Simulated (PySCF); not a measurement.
# doublet InCl+ at 6 levels

Aim: a comparison of 6 runs (UHF/3-21G, U-r2SCAN/def2-TZVPPD, U-wB97M-V/def2-TZVPPD, UB3LYP/def2-TZVPPD, UPBE0/def2-TZVPPD, USCS-MP2/def2-TZVPPD) of doublet InCl+. Input form: a Python script.

The calculation is run with PySCF 2.14.0.

1 further run of the same task is left out (set aside as unsound or not needed). Runs told in other sessions of the task aren't counted.

**What is known from experiment.**

These values, all taken from reference works, describe free InCl in the gas phase, not solid indium(I) chloride. In the ¹Σ ground state the bond length is 2.4012 Å [4]. Microwave spectroscopy gives Bₑ = 0.1090580 cm⁻¹ for ¹¹⁵In³⁵Cl in the X ¹Σ⁺ state [3], which corresponds to the same bond length. The harmonic wavenumber ωₑ of that state, from electronic band spectra, is 317.4 cm⁻¹ [3], to be compared with a computed harmonic value. In the excited A ³Π₀⁺ state the bond is shorter and stiffer: band spectra give rₑ = 2.333 Å, Bₑ = 0.1155 cm⁻¹ and ωₑ = 340.3 cm⁻¹ [3].

The dissociation energy D₀ of ¹¹⁵In³⁵Cl is given as 428 kJ/mol [1] and, from thermochemical data with spectroscopic evidence, as 4.44 eV [3], which is the same energy in other units. Another compilation gives 435 kJ/mol for the bond strength [2]. The difference of 7 kJ/mol is smaller than the effect of spin-orbit coupling, which lowers the separated atoms, chiefly indium, more than the molecule. A calculation that omits it overestimates the dissociation energy by roughly 20 kJ/mol (0.2 eV), before any other error.

The first ionisation energy is listed as 9.51 eV, a value that its source marks as less certain [6], while photoelectron spectroscopy gives a vertical value of 9.75 eV [3]. The latter is the one to set beside an energy difference computed at the geometry of the neutral molecule. In the ultraviolet, molecular absorption spectrometry uses a wavelength of 267.2 nm [5].

Microwave spectroscopy gives nuclear quadrupole coupling constants e²Qq of −657 MHz at indium and −13.7 MHz at chlorine [7]. A second compilation lists 657.48 MHz for ¹¹⁵In [8], which matches the microwave result in magnitude but not in sign, and is best read as a magnitude. The chlorine coupling is far weaker than in a free chlorine atom, as expected for a strongly ionic bond.

Sources

[1] a printed reference work, on Group 13 diatomic hydrides and halides
[2] a printed reference work, on melting points, boiling points and bond dissociation energies
[3] a printed reference work, on spectroscopic constants of diatomic indium halides
[4] a printed reference work, on bond properties of heteronuclear diatomic molecules
[5] a printed reference work, on molecular absorption spectrometry of diatomic metal halides
[6] a printed reference work, on gas-phase ionization energies and ion thermochemistry of chlorine compounds
[7] a printed reference work, on nuclear quadrupole coupling in group III compounds
[8] a printed reference work, on nuclear quadrupole resonance data for metal compounds

This is context; the session makes no direct comparison.

## Step 1: The system as given

The species is InCl+ (2 atoms), meant as a doublet with charge +1. As SMILES of the parent species, `[Cl][In]`. The shape comes from GFN2-xTB, which is rough for such elements, and wasn't checked as a minimum. That shape belongs to the parent species and isn't relaxed for this state.

Bond lengths: Cl1–In2 2.386 Å.

## Step 2: A single-point energy at UHF/3-21G (run 1)

The input, input.py:

```python
from pyscf import gto, scf

molecule = gto.M(
    atom='''
Cl     0.000000     0.000000     0.000000
In     0.000000     0.000000     4.508244
''',
    spin=1,
    charge=1,
    max_memory=1860,
    verbose=3,
    basis='3-21g',
    unit='bohr',
)

mf = scf.UHF(molecule)
mf.conv_tol = 1e-10
mf.kernel()
if not mf.converged:
    mf = mf.newton().run(mf.mo_coeff, mf.mo_occ)

energy = mf.e_tot
print('E(%s) = %.9f' % ('HF', energy))
```

On the command line:

```console
$ OMP_NUM_THREADS=1 python input.py
```

Standard output:

```text
converged SCF energy = -6171.81546756124  <S^2> = 0.77720968  2S+1 = 2.0270271
E(HF) = -6171.815467561
```

Wall time 0.78 s (1 thread of Arm Neoverse V1, shared host); peak memory 0.12 GiB.

## Step 3: The energy at U-r2SCAN/def2-TZVPPD (core potential) (run 2)

The input, input.py:

```python
from pyscf import gto, dft

system = gto.M(
    atom='''
Cl     0.000000     0.000000     0.000000
In     0.000000     0.000000     4.508244
''',
    max_memory=1860,
    unit='bohr',
    basis='def2-tzvppd',
    ecp={'In': 'def2-svp'},
    spin=1,
    charge=1,
    verbose=3,
)

myscf = dft.UKS(system, xc='r2scan')
myscf.grids.level = 5
myscf.conv_tol = 1e-10
myscf.kernel()
if not myscf.converged:
    myscf = myscf.newton().run(myscf.mo_coeff, myscf.mo_occ)

etot = myscf.e_tot
print('Final energy', etot)
```

On the command line:

```console
$ OMP_NUM_THREADS=1 python input.py
```

Standard output:

```text
WARN: HOMO -0.605231582756588 >= LUMO -0.605231582756606

converged SCF energy = -650.121961001081  <S^2> = 0.75850488  2S+1 = 2.0084869
Final energy -650.121961001081
```

It took 40 s on 1 thread of Arm Neoverse V1, shared host; peak memory 0.6 GiB.

Runs 3 to 5 aren't shown in full; the table further down has their settings and results.

## Step 4: A single-point energy at USCS-MP2/def2-TZVPPD (core potential) (run 6)

The input, calc.py:

```python
from pyscf import gto, scf, mp

system = gto.M(
    atom=[
    ('Cl', (0.000000, 0.000000, 0.000000)),
    ('In', (0.000000, 0.000000, 2.385660)),
],
    basis='def2-tzvppd',
    spin=1,
    verbose=3,
    charge=1,
    ecp={'In': 'def2-svp'},
    max_memory=1860,
)

calc0 = scf.UHF(system)
calc0.conv_tol = 1e-10
calc0.kernel()
if not calc0.converged:
    calc0 = calc0.newton().run(calc0.mo_coeff, calc0.mo_occ)

pt = mp.MP2(calc0, frozen=9).run()
energy = calc0.e_tot + 1.2 * pt.e_corr_os + pt.e_corr_ss / 3
print('E(%s) = %.9f' % ('SCS-MP2', energy))
```

On the command line:

```console
$ OMP_NUM_THREADS=1 python calc.py
```

Standard output:

```text
converged SCF energy = -648.50037604617  <S^2> = 0.78971962  2S+1 = 2.0393329
E(UMP2) = -648.915545872739  E_corr = -0.415169826569511
E(SCS-UMP2) = -648.88555849044  E_corr = -0.385182444269575
E(SCS-MP2) = -648.885558490
```

Wall time 6 s (1 thread of Arm Neoverse V1, shared host); peak memory 0.29 GiB.

## Step 5: Overview of the runs

| run | level | core potential | integration grid | energy (Eh) | HOMO energy (eV) | LUMO energy (eV) | ⟨S²⟩ | wall time |
| --- | --- | --- | --- | --- | --- | --- | --- | --- |
| 1 | UHF/3-21G | – | – | -6171.815468 | -16.73 | -7.86 | 0.777 | 0.78 s |
| 2 | U-r2SCAN/def2-TZVPPD (core potential) | def2-svp | 5 | -650.121961 | -13.75 | -12.35 | 0.759 | 40 s |
| 3 | U-wB97M-V/def2-TZVPPD (core potential) | def2-svp | 5 | -650.006408 | -16.64 | -9.95 | 0.761 | 66 s |
| 4 | UB3LYP/def2-TZVPPD (core potential) | def2-svp | 5 | -650.166907 | -14.48 | -12.07 | 0.756 | 20 s |
| 5 | UPBE0/def2-TZVPPD (core potential) | def2-svp | 5 | -649.932762 | -14.65 | -11.66 | 0.759 | 19 s |
| 6 | USCS-MP2/def2-TZVPPD (core potential) | def2-svp | – | -648.885558 | -17.09 | -7.82 | 0.790 | 6 s |

## Step 6: Summary of results

| quantity | value |
| --- | --- |
| run 6: total energy | -648.88556 Eh |
| run 6: HOMO energy (Hartree–Fock orbitals) (highest over α and β) | -17.09 eV |
| run 6: LUMO energy (Hartree–Fock orbitals) (lowest over α and β) | -7.82 eV |
| run 6: correlation energy (9 core orbitals frozen) | -385.2 mEh |
| run 6: ⟨S²⟩ of the reference determinant | 0.790 |

Totals of different functionals can't be ranked against each other. Some runs of one species differ in core potentials or relativity; totals across that change don't compare. In run 1 relativity is left out where basis or elements ask for it. All runs together took 2.5 min, the longest 66 s.
